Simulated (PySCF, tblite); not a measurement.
# C₃H₃ radical: changes of charge, part 3 of 3

tblite 0.8.0 and PySCF 2.14.0. Atoms count from 0. The steps go on from the part before.

## (23) Single point (C3H3−, [CH-]=C=C): wB97X-D3(BJ)/ma-def2-TZVP

Geometry: PBE0-D3(BJ)/ma-def2-SVP.

The job: settings as JSON, then the geometry in Å.

```
{"job": {"kind": "sp", "xc": "wB97X", "basis": "ma-def2-TZVP", "d3": "d3bj", "grid": 2}, "charge": -1, "multiplicity": 1}
C      1.564178    -0.412100     0.259194
C      0.322110    -0.130050     0.110186
C     -0.999788     0.068334    -0.121860
H      2.233439     0.192732     0.886096
H     -1.351504     0.674445    -0.966205
H     -1.770789    -0.390683     0.509741
```

Standard output:

```text
coarse grid: 5120 points
cycle   1  E = -116.0736960255  dE =  2.299e-01  |g| = 3.962e-01  |ddm| = 1.917e+00
cycle   2  E = -116.1088359533  dE = -3.514e-02  |g| = 3.101e-01  |ddm| = 9.263e-01
cycle   3  E = -116.1338953262  dE = -2.506e-02  |g| = 4.251e-02  |ddm| = 3.192e-01
cycle   4  E = -116.1343268113  dE = -4.315e-04  |g| = 3.319e-02  |ddm| = 1.087e-01
cycle   5  E = -116.1346676573  dE = -3.408e-04  |g| = 5.462e-03  |ddm| = 5.687e-02
cycle   6  E = -116.1346943256  dE = -2.667e-05  |g| = 3.389e-03  |ddm| = 4.742e-02
cycle   7  E = -116.1347016041  dE = -7.278e-06  |g| = 9.210e-04  |ddm| = 2.820e-02
final grid: 49744 points
cycle   8  E = -116.1261028993  dE = -1.658e-05  |g| = 1.558e-03  |ddm| = 6.278e-02
cycle   9  E = -116.1261038480  dE = -9.487e-07  |g| = 9.200e-04  |ddm| = 1.092e-02
cycle  10  E = -116.1261041572  dE = -3.092e-07  |g| = 2.745e-04  |ddm| = 4.392e-03
cycle  11  E = -116.1261042669  dE = -1.097e-07  |g| = 1.595e-04  |ddm| = 5.016e-03
cycle  12  E = -116.1261042918  dE = -2.488e-08  |g| = 7.586e-05  |ddm| = 1.855e-03
cycle  13  E = -116.1261043035  dE = -1.168e-08  |g| = 2.539e-05  |ddm| = 2.042e-03
cycle  14  E = -116.1261043041  dE = -5.689e-10  |g| = 8.993e-06  |ddm| = 2.574e-04
converged SCF energy = -116.1261043041
```

Wall time 2.3 s (1 thread of Arm Neoverse V2, shared host).

## (24) Single point (C3H3−, [CH-]=C=C): wB97X-D3(BJ)/ma-def2-TZVP in tetrahydrofuran

Geometry: PBE0-D3(BJ)/ma-def2-SVP.

The job: settings as JSON, then the geometry in Å.

```
{"job": {"kind": "sp", "xc": "wB97X", "basis": "ma-def2-TZVP", "d3": "d3bj", "grid": 2, "solvent": "tetrahydrofuran"}, "charge": -1, "multiplicity": 1}
C      1.564178    -0.412100     0.259194
C      0.322110    -0.130050     0.110186
C     -0.999788     0.068334    -0.121860
H      2.233439     0.192732     0.886096
H     -1.351504     0.674445    -0.966205
H     -1.770789    -0.390683     0.509741
```

Standard output:

```text
final grid: 49744 points
cycle   1  E = -116.2122266733  dE = -2.029e-03  |g| = 2.740e-02  |ddm| = 5.277e-01
cycle   2  E = -116.2124916697  dE = -2.650e-04  |g| = 1.685e-02  |ddm| = 2.237e-01
cycle   3  E = -116.2125839665  dE = -9.230e-05  |g| = 4.885e-03  |ddm| = 5.158e-02
cycle   4  E = -116.2126013454  dE = -1.738e-05  |g| = 2.513e-03  |ddm| = 6.386e-02
cycle   5  E = -116.2126055766  dE = -4.231e-06  |g| = 7.439e-04  |ddm| = 2.659e-02
cycle   6  E = -116.2126063131  dE = -7.365e-07  |g| = 4.199e-04  |ddm| = 7.259e-03
cycle   7  E = -116.2126065018  dE = -1.887e-07  |g| = 9.974e-05  |ddm| = 2.929e-03
cycle   8  E = -116.2126065206  dE = -1.877e-08  |g| = 3.056e-05  |ddm| = 9.665e-04
cycle   9  E = -116.2126065219  dE = -1.349e-09  |g| = 7.205e-06  |ddm| = 3.831e-04
converged SCF energy = -116.2126065219
```

It took 2.4 s on 1 thread of Arm Neoverse V2, shared host.

## (25) Single point (C3H3− (triplet)): wB97X-D3(BJ)/ma-def2-TZVP

Geometry: PBE0-D3(BJ)/ma-def2-SVP, that of another charge or spin state.

The job: settings as JSON, then the geometry in Å.

```
{"job": {"kind": "sp", "xc": "wB97X", "basis": "ma-def2-TZVP", "d3": "d3bj", "grid": 2}, "charge": -1, "multiplicity": 3}
C      1.490226    -0.203836     0.304880
C      0.278116    -0.037382     0.155459
C     -1.069627     0.147430    -0.010447
H      2.546878    -0.349280     0.435446
H     -1.453376     1.016253    -0.551351
H     -1.787338    -0.570259     0.395153
```

Standard output:

```text
coarse grid: 5120 points
cycle   1  E = -115.9399233130  dE =  4.317e-01  |g| = 3.123e-01  |ddm| = 2.938e+00
cycle   2  E = -115.9580587306  dE = -1.814e-02  |g| = 3.496e-01  |ddm| = 1.449e+01
cycle   3  E = -116.0251700822  dE = -6.711e-02  |g| = 4.207e-02  |ddm| = 4.547e+00
cycle   4  E = -116.0296980976  dE = -4.528e-03  |g| = 3.220e-02  |ddm| = 1.659e+00
cycle   5  E = -116.0322256458  dE = -2.528e-03  |g| = 2.144e-02  |ddm| = 1.153e+00
cycle   6  E = -116.0346481922  dE = -2.423e-03  |g| = 1.477e-02  |ddm| = 1.308e+00
cycle   7  E = -116.0364189610  dE = -1.771e-03  |g| = 7.348e-03  |ddm| = 1.580e+00
cycle   8  E = -116.0369962280  dE = -5.773e-04  |g| = 3.602e-03  |ddm| = 2.009e+00
cycle   9  E = -116.0372165031  dE = -2.203e-04  |g| = 2.397e-03  |ddm| = 3.378e+00
cycle  10  E = -116.0373372440  dE = -1.207e-04  |g| = 2.097e-03  |ddm| = 5.624e+00
cycle  11  E = -116.0374451445  dE = -1.079e-04  |g| = 2.160e-03  |ddm| = 9.015e+00
cycle  12  E = -116.0374142771  dE =  3.087e-05  |g| = 2.057e-03  |ddm| = 4.037e+00
cycle  13  E = -116.0373887139  dE =  2.556e-05  |g| = 2.088e-03  |ddm| = 5.368e+00
cycle  14  E = -116.0374296960  dE = -4.098e-05  |g| = 1.145e-03  |ddm| = 9.562e+00
cycle  15  E = -116.0374724236  dE = -4.273e-05  |g| = 6.011e-04  |ddm| = 2.877e+00
cycle  16  E = -116.0374818212  dE = -9.398e-06  |g| = 4.473e-04  |ddm| = 1.019e+00
final grid: 49744 points
cycle  17  E = -116.0290163216  dE = -2.015e-05  |g| = 1.099e-03  |ddm| = 6.898e-01
cycle  18  E = -116.0290191322  dE = -2.811e-06  |g| = 6.659e-04  |ddm| = 4.454e-01
cycle  19  E = -116.0290211400  dE = -2.008e-06  |g| = 4.557e-04  |ddm| = 2.574e-01
cycle  20  E = -116.0290243186  dE = -3.179e-06  |g| = 5.023e-04  |ddm| = 3.380e-01
cycle  21  E = -116.0290217673  dE =  2.551e-06  |g| = 4.608e-04  |ddm| = 2.366e-01
cycle  22  E = -116.0290166311  dE =  5.136e-06  |g| = 2.971e-04  |ddm| = 6.664e-01
cycle  23  E = -116.0290161762  dE =  4.548e-07  |g| = 2.338e-04  |ddm| = 3.177e-01
cycle  24  E = -116.0290166957  dE = -5.194e-07  |g| = 1.738e-04  |ddm| = 3.062e-01
cycle  25  E = -116.0290174870  dE = -7.914e-07  |g| = 1.752e-04  |ddm| = 5.617e-01
cycle  26  E = -116.0290173336  dE =  1.534e-07  |g| = 1.700e-04  |ddm| = 1.379e-01
cycle  27  E = -116.0290170784  dE =  2.552e-07  |g| = 1.319e-04  |ddm| = 6.732e-01
cycle  28  E = -116.0290173247  dE = -2.464e-07  |g| = 8.675e-05  |ddm| = 4.964e-01
cycle  29  E = -116.0290174731  dE = -1.484e-07  |g| = 5.564e-05  |ddm| = 1.709e-01
cycle  30  E = -116.0290175402  dE = -6.712e-08  |g| = 4.591e-05  |ddm| = 3.326e-02
cycle  31  E = -116.0290175941  dE = -5.395e-08  |g| = 3.670e-05  |ddm| = 2.347e-02
cycle  32  E = -116.0290176035  dE = -9.321e-09  |g| = 3.583e-05  |ddm| = 5.052e-03
converged SCF energy = -116.0290176035
```

It took 8.4 s on 1 thread of Arm Neoverse V2, shared host.

## (26) Single point (C₃H₃− (triplet)): wB97X-D3(BJ)/ma-def2-TZVP in tetrahydrofuran

Geometry: PBE0-D3(BJ)/ma-def2-SVP, that of another charge or spin state.

The job: settings as JSON, then the geometry in Å.

```
{"job": {"kind": "sp", "xc": "wB97X", "basis": "ma-def2-TZVP", "d3": "d3bj", "grid": 2, "solvent": "tetrahydrofuran"}, "charge": -1, "multiplicity": 3}
C      1.490226    -0.203836     0.304880
C      0.278116    -0.037382     0.155459
C     -1.069627     0.147430    -0.010447
H      2.546878    -0.349280     0.435446
H     -1.453376     1.016253    -0.551351
H     -1.787338    -0.570259     0.395153
```

Standard output:

```text
coarse grid: 5120 points
cycle   1  E = -116.0315693362  dE =  3.402e-01  |g| = 2.904e-01  |ddm| = 2.958e+00
cycle   2  E = -116.0546629902  dE = -2.309e-02  |g| = 2.658e-01  |ddm| = 3.687e+00
cycle   3  E = -116.0918247445  dE = -3.716e-02  |g| = 2.910e-02  |ddm| = 1.741e+00
cycle   4  E = -116.0931959537  dE = -1.371e-03  |g| = 1.901e-02  |ddm| = 2.269e-01
cycle   5  E = -116.0937885530  dE = -5.926e-04  |g| = 8.908e-03  |ddm| = 1.509e-01
cycle   6  E = -116.0942065776  dE = -4.180e-04  |g| = 6.599e-03  |ddm| = 1.800e-01
cycle   7  E = -116.0944577931  dE = -2.512e-04  |g| = 4.232e-03  |ddm| = 1.666e-01
cycle   8  E = -116.0946545256  dE = -1.967e-04  |g| = 2.496e-03  |ddm| = 2.415e-01
cycle   9  E = -116.0947424385  dE = -8.791e-05  |g| = 7.569e-04  |ddm| = 2.732e-01
cycle  10  E = -116.0947485921  dE = -6.154e-06  |g| = 3.847e-04  |ddm| = 8.070e-02
final grid: 49744 points
cycle  11  E = -116.0864712731  dE = -1.784e-05  |g| = 1.050e-03  |ddm| = 2.439e-01
cycle  12  E = -116.0864724791  dE = -1.206e-06  |g| = 5.767e-04  |ddm| = 1.082e-01
cycle  13  E = -116.0864729549  dE = -4.758e-07  |g| = 2.574e-04  |ddm| = 3.416e-02
cycle  14  E = -116.0864734252  dE = -4.703e-07  |g| = 1.866e-04  |ddm| = 3.399e-02
cycle  15  E = -116.0864737896  dE = -3.643e-07  |g| = 1.754e-04  |ddm| = 1.756e-02
cycle  16  E = -116.0864742073  dE = -4.177e-07  |g| = 1.774e-04  |ddm| = 2.381e-02
cycle  17  E = -116.0864737311  dE =  4.762e-07  |g| = 1.506e-04  |ddm| = 4.627e-02
cycle  18  E = -116.0864733053  dE =  4.258e-07  |g| = 1.016e-04  |ddm| = 7.772e-02
cycle  19  E = -116.0864731834  dE =  1.219e-07  |g| = 3.613e-05  |ddm| = 7.593e-02
cycle  20  E = -116.0864731874  dE = -3.962e-09  |g| = 1.394e-05  |ddm| = 2.043e-02
converged SCF energy = -116.0864731874
```

Run time: 5.9 s. Hardware: 1 thread of Arm Neoverse V2, shared host.

## (27) Changes of charge: wB97X-D3(BJ)/ma-def2-TZVP

This step combines the energies above: geometries from PBE0-D3(BJ)/ma-def2-SVP, zero-point and thermal terms from PBE0-D3(BJ)/ma-def2-SVP.

The job: settings as JSON, then the geometry in Å.

```
{"job": {"kind": "rx", "dirs": [1, -1], "geom": {"xc": "PBE0", "basis": "ma-def2-SVP", "d3": "d3bj", "grid": 1}, "hess": 1, "level": {"xc": "wB97X", "basis": "ma-def2-TZVP", "d3": "d3bj", "solvents": ["tetrahydrofuran"]}}, "charge": 0, "multiplicity": 2}
C      1.490226    -0.203836     0.304880
C      0.278116    -0.037382     0.155459
C     -1.069627     0.147430    -0.010447
H      2.546878    -0.349280     0.435446
H     -1.453376     1.016253    -0.551351
H     -1.787338    -0.570259     0.395153
```

Output (the driver's rows laid out field by field):

```text
ionisation and electron attachment, wB97X-D3(BJ)/ma-def2-TZVP // PBE0-D3(BJ)/ma-def2-SVP

row 1
  change                  oxidation
  charge                  1
  multiplicity            1
  vertical_ev             8.7255
  vertical_s2             0.0
  formula                 C3H3
  smiles                  [CH+]=C=C
  kept                    yes
  pieces                  1
  point_group             C2v
  adiabatic_electronic_ev 8.7134
  adiabatic_ev            8.7554
  free_energy_ev          8.7716
  s2                      0.0
  bonds_moved             1 2 1.37 1.348; 0 3 1.075 1.087; 2 4 1.093 1.101; 2 5 1.093 1.101
  charge_moved            0 C 0.366; 2 C 0.35; 4 H 0.09; 5 H 0.09
  vertical_back_ev        8.685
  relaxation_parent_ev    0.0284
  relaxation_ion_ev       0.0121
  reorganisation_ev       0.0405
  solution                solvent tetrahydrofuran, absolute_potential_v 6.4336, solvation_parent_kj -10.17, solvation_ion_kj -235.76

row 2
  change                  oxidation
  charge                  1
  multiplicity            3
  vertical_ev             10.4834
  vertical_s2             2.029
  not_relaxed             yes

row 3
  change                  reduction
  charge                  -1
  multiplicity            1
  vertical_ev             0.6729
  vertical_s2             0.0
  formula                 C3H3
  smiles                  [CH-]=C=C
  kept                    yes
  pieces                  1
  point_group             Cs
  adiabatic_electronic_ev 0.9023
  adiabatic_ev            0.9203
  free_energy_ev          0.9227
  s2                      0.0
  bonds_moved             0 1 1.233 1.282; 0 3 1.075 1.099; 1 2 1.37 1.357
  charge_moved            0 C -0.427; 2 C -0.316; 3 H -0.1
  vertical_back_ev        1.4499
  relaxation_parent_ev    0.5476
  relaxation_ion_ev       0.2294
  reorganisation_ev       0.777
  solution                solvent tetrahydrofuran, absolute_potential_v 3.1711, solvation_parent_kj -10.17, solvation_ion_kj -227.11

row 4
  change                  reduction
  charge                  -1
  multiplicity            3
  vertical_ev             -1.7396
  vertical_s2             2.028
  unbound                 yes
```

Run time: 2.7 min. Hardware: 1 thread of Arm Neoverse V2, shared host.

Energy taken up on oxidation, or given off on reduction (eV; adiabatic with zero-point energy):

| change | product | vertical | adiabatic | free energy | reorganisation | ⟨S²⟩ |
| --- | --- | --- | --- | --- | --- | --- |
| oxidation (multiplicity 1) | [CH+]=C=C | 8.73 | 8.76 | 8.77 | 0.04 | 0.00 |
| oxidation (multiplicity 3) | – | 10.48 | – | – | – | – |
| reduction (multiplicity 1) | [CH-]=C=C | 0.67 | 0.92 | 0.92 | 0.78 | 0.00 |
| reduction (multiplicity 3) | – | -1.74 | – | – | – | – |

On oxidation to multiplicity 1 charge changes most on C0 (+0.37 e), C2 (+0.35 e), H4 (+0.09 e); the bond C1–C2 goes from 1.370 to 1.348 Å; the absolute potential is 6.43 V in tetrahydrofuran.

On reduction to multiplicity 1 charge changes most on C0 (-0.43 e), C2 (-0.32 e), H3 (-0.10 e); the bond C0–C1 goes from 1.233 to 1.282 Å; the absolute potential is 3.17 V in tetrahydrofuran.

## (28) What came out

What follows sums up all 3 parts.

```
                                     quantity                                                      value
    strongest single infrared mode (GFN2-xTB)                                        656 cm⁻¹, 33 km/mol
                 zero-point energy (GFN2-xTB)                                              25.2 kcal/mol
                                  point group                                                        C2v
         rotational constants (main isotopes)                                     284.56, 9.47, 9.16 GHz
ionisation energy (wB97X-D3(BJ)/ma-def2-TZVP)                        vertical 8.73 eV, adiabatic 8.76 eV
ionisation energy (wB97X-D3(BJ)/ma-def2-TZVP)                                          vertical 10.48 eV
electron affinity (wB97X-D3(BJ)/ma-def2-TZVP)                        vertical 0.67 eV, adiabatic 0.92 eV
electron affinity (wB97X-D3(BJ)/ma-def2-TZVP)  vertical -1.74 eV (unbound: the value hangs on the basis)
```

What this shows: No mode is imaginary among the 12: a minimum at this level. The strongest single mode, at 656 cm⁻¹, moves mainly H4 and H5. Unscaled tight-binding wavenumbers are off by several per cent, some by more. Its intensities can rank the bands wrongly. Over 2 steps the energy fell by 0.045 eV; of the close pairs, C0–H3 changed most, 1.048 to 1.075 Å (PBE0/ma-def2-SVP). At wB97X-D3(BJ)/ma-def2-TZVP, relaxation with the zero-point term after oxidation moves the energy taken up from 8.73 eV (vertical) to 8.76 eV (adiabatic, with zero-point energy). At wB97X-D3(BJ)/ma-def2-TZVP, relaxation with the zero-point term after reduction moves the energy given off from 0.67 eV (vertical) to 0.92 eV (adiabatic, with zero-point energy).

Measured adiabatic value: 8.6731 eV (a printed reference work, monograph); the calculated adiabatic value at wB97X-D3(BJ)/ma-def2-TZVP, 8.76 eV, differs by +0.08 eV. 2 values of this kind are on record (8.6731 to 8.7 eV); this one was taken as the lowest.
